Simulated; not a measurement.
# BLYP/6-311+G(d,p) run of SiF4 (SMILES F[Si](F)(F)F)

Aim: the vertical ionisation energy of SiF4 at BLYP/6-311+G**, from 2 runs. 

The results are computed with an electronic-structure code.

19 further runs of the same task are left out: 2 that didn't finish, 17 set aside as unsound or not needed.

**What is known from experiment.**

The values below come from reference works and describe gaseous, tetrahedral SiF₄. The standard enthalpy of formation from the elements is −1615.0 ± 0.8 kJ/mol [1], and a second compilation gives −1614.95 ± 0.85 kJ/mol at 298.15 K [3], which is the same figure before rounding. An older value of −370 kcal/mol at 298.15 K [2] is less negative by some 16 kcal/mol, far outside those uncertainties, and is best set aside. For the Si–F bond length, 155.5 pm [7] stands beside an average of 1.561 ± 0.003 Å [8]. The usual value is close to 1.55 Å, which favours the shorter length and makes the longer one doubtful at the level of its stated uncertainty. The symmetric stretch ν₁ (A₁) is put at 800.8 cm⁻¹ [5] and 800 cm⁻¹ [6], and the antisymmetric stretch ν₃ (F₂) at 1029.6 [5], 1031 [4] and 1031.8 cm⁻¹ [6]. Of the bends, ν₂ (E) is given as 264.2 [5] and 268 cm⁻¹ [6], and ν₄ (F₂) as 388.7 [5], 389.4 [6] and 391 cm⁻¹ [4]. The widest disagreement among these frequencies is thus the 4 cm⁻¹ in ν₂, a mode that is forbidden in the infrared.

Photoelectron spectroscopy of the gas gives a Si 2p binding energy of 111.5 eV [9]. In soft X-ray absorption, Rydberg series converge to limits at 110.8 and 111.4 eV [11]; their separation of 0.6 eV matches the familiar spin–orbit splitting of Si 2p, so that they probably mark the 2p₃/₂ and 2p₁/₂ thresholds. Whether the photoelectron value is read as the 2p₃/₂ line or as the statistically weighted mean of the doublet, it lies about half an electronvolt or more above the corresponding energy from the series limits. It is the better guide to the absolute energy, because a series limit depends on the assignment and extrapolation of the series, whereas the splitting is less affected. The average dipole polarizability of the ground state is 5.45 × 10⁻²⁴ cm³ [10]. This is well above the purely electronic polarizability, roughly 3.3 × 10⁻²⁴ cm³, and the excess probably reflects the vibrational contribution of the strongly polar F₂ modes. A calculation with fixed nuclei omits that contribution and would fall far below the tabulated value.

Sources

[1] a printed reference work, on standard thermodynamic data of inorganic substances
[2] a printed reference work, on heats and free energies of formation of inorganic compounds
[3] a printed reference work, on standard thermochemical values of elements and compounds
[4] a printed reference work, on vibrational frequencies and rotational constants of small molecules
[5] a printed reference work, on vibrational frequencies of tetrahedral halogeno compounds
[6] a printed reference work, on vibrational frequencies of small polyatomic molecules
[7] a printed reference work, on bonding and geometry of period 3 fluorides
[8] a printed reference work, on bond lengths and angles of inorganic molecules
[9] a printed reference work, on core-level binding energies from photoelectron spectroscopy
[10] a printed reference work, on average electric dipole polarizabilities of molecules
[11] a printed reference work, on synchrotron absorption and photoionization spectroscopy of molecules

This is context; the session makes no direct comparison.

## 1. The system as given

The species is SiF4 (5 atoms), meant as a singlet with charge 0. SMILES: `F[Si](F)(F)F`. The coordinates come from a PBE0-D4/def2-TZVP relaxation.

Bond lengths: F1–Si2 1.562 Å, Si2–F3 1.562 Å, Si2–F4 1.562 Å, Si2–F5 1.562 Å. Angles: F1–Si2–F3 109.5°, F1–Si2–F4 109.5°, F1–Si2–F5 109.5°, F3–Si2–F4 109.5°, F3–Si2–F5 109.5°, F4–Si2–F5 109.5°.

## 2. A single-point energy at BLYP/6-311+G(d,p)

The input, job.yaml:

```yaml
crystal:
  periodic: [false, false, false]
  atoms:
    - {symbol: F, position_ang: [0.143200, -0.791930, 1.338460]}
    - {symbol: Si, position_ang: [0.000000, -0.000000, -0.000000]}
    - {symbol: F, position_ang: [-1.047100, 1.144420, 0.181750]}
    - {symbol: F, position_ang: [-0.477230, -0.967810, -1.129040]}
    - {symbol: F, position_ang: [1.381130, 0.615320, -0.391170]}
basis:
  gaussian:
    orbitals: 6-311+G_st__st_-spherical.json
output: {orbitals: {seedname: orbitals}}
hamiltonian:
  xc: {name: BLYP}
accuracy: high
```

The basis set 6-311+G** is read from a file made from the Basis Set Exchange's data (not shown).

The run is started by

```sh
dft run job.yaml --threads 1 --pin off --max-ram 3480MiB --events-out events.jsonl --progress --plain --runs-dir runs
```

The log of the run:

```text
Warning: RAYON_NUM_THREADS=1 ignored (pool sized by the plan → 1); use --threads N
Functional definition: BLYP
  name "BLYP"
  parameter beta = 0.0042
  parameter a = 0.04918
  parameter b = 0.132
  parameter c = 0.2533
  parameter d = 0.349
  exchange = b88_x(beta = beta)
  correlation = lyp_c(a = a, b = b, c = c, d = d)
2151 factors; integrals over basis functions are off by at most 1.8e-8 eV
mean field evaluation 1: about -18747.7946 eV, gradient 7.4e1 eV
mean field evaluation 2: about -18727.8513 eV, gradient 1.4e2 eV
mean field evaluation 4: about -18754.7818 eV, gradient 1.2e0 eV
mean field evaluation 8: about -18754.7816 eV, gradient 2.8e-2 eV
mean field evaluation 16: about -18754.7816 eV, gradient 2.5e-7 eV
mean field -18754.78163382 eV, -689.2255125954 hartree, gradient 4.9e-9 eV, S^2 0.000000; 0 other end points of the search recorded, 0 dependent functions left out
reference -18754.78169276 eV, -689.2255147614 hartree; 25, 25 occupied and 93, 93 virtual orbitals, 2151 factors
Total energy: -18754.78169276 eV, -689.2255147614 hartree
```

Wall time 6.6 s (1 thread of Arm Neoverse V2, shared host); peak memory 0.3 GiB.

## 3. The doublet cation, same level

job.yaml, as its differences from that of step 2:

```diff
@@ -11,3 +11,6 @@
     orbitals: 6-311+G_st__st_-spherical.json
-output: {orbitals: {seedname: orbitals}}
+total_charge: 1
+magnetization:
+  spin_polarized: true
+  initial_magnetization: 1
 hamiltonian:
@@ -15 +18,2 @@
 accuracy: high
+output: {orbitals: {seedname: orbitals}}
```

The basis set 6-311+G** is read from a file made from the Basis Set Exchange's data (not shown).

The run is started by

```sh
dft run job.yaml --threads 1 --pin off --max-ram 3480MiB --events-out events.jsonl --progress --plain --runs-dir runs
```

The log of the run:

```text
Warning: RAYON_NUM_THREADS=1 ignored (pool sized by the plan → 1); use --threads N
Functional definition: BLYP
  name "BLYP"
  parameter beta = 0.0042
  parameter a = 0.04918
  parameter b = 0.132
  parameter c = 0.2533
  parameter d = 0.349
  exchange = b88_x(beta = beta)
  correlation = lyp_c(a = a, b = b, c = c, d = d)
2151 factors; integrals over basis functions are off by at most 1.8e-8 eV
mean field evaluation 1: about -18728.0984 eV, gradient 7.0e1 eV
mean field evaluation 2: about -18688.9879 eV, gradient 1.3e2 eV
mean field evaluation 4: about -18736.7624 eV, gradient 3.0e1 eV
mean field evaluation 8: about -18739.3565 eV, gradient 1.4e1 eV
mean field evaluation 16: about -18740.2629 eV, gradient 5.7e-1 eV
mean field evaluation 32: about -18740.2820 eV, gradient 4.2e-2 eV
mean field evaluation 64: about -18740.2821 eV, gradient 4.6e-3 eV
mean field evaluation 96: about -18740.2768 eV, gradient 2.7e-1 eV
mean field evaluation 128: about -18739.7321 eV, gradient 9.6e0 eV
mean field -18740.28213392 eV, -688.6926658020 hartree, gradient 2.0e-8 eV, S^2 0.752021; 6 other end points of the search recorded, 0 dependent functions left out
reference -18740.28219298 eV, -688.6926679727 hartree; 25, 24 occupied and 93, 94 virtual orbitals, 2151 factors
Total energy: -18740.28219298 eV, -688.6926679727 hartree
```

Run time: 61 s. Hardware: 1 thread of Arm Neoverse V2, shared host; peak memory 0.4 GiB.

## 4. Results

At BLYP/6-311+G**:

```
                                          quantity          value
                        singlet SiF4: total energy  -689.22551 Eh
                         singlet SiF4: HOMO energy      -10.73 eV
                         singlet SiF4: LUMO energy       -1.41 eV
                       singlet SiF4: HOMO–LUMO gap        9.32 eV
                      doublet cation: total energy  -688.69267 Eh
doublet cation: HOMO energy (highest over α and β)      -18.38 eV
 doublet cation: LUMO energy (lowest over α and β)      -18.30 eV
                              doublet cation: ⟨S²⟩          0.752
vertical ionisation energy (to the doublet cation)      14.499 eV
```

What this shows: Removing an electron at fixed nuclei costs 14.50 eV (334 kcal/mol). The negative HOMO energy of the first species, 10.73 eV, lies 3.77 eV below that difference.
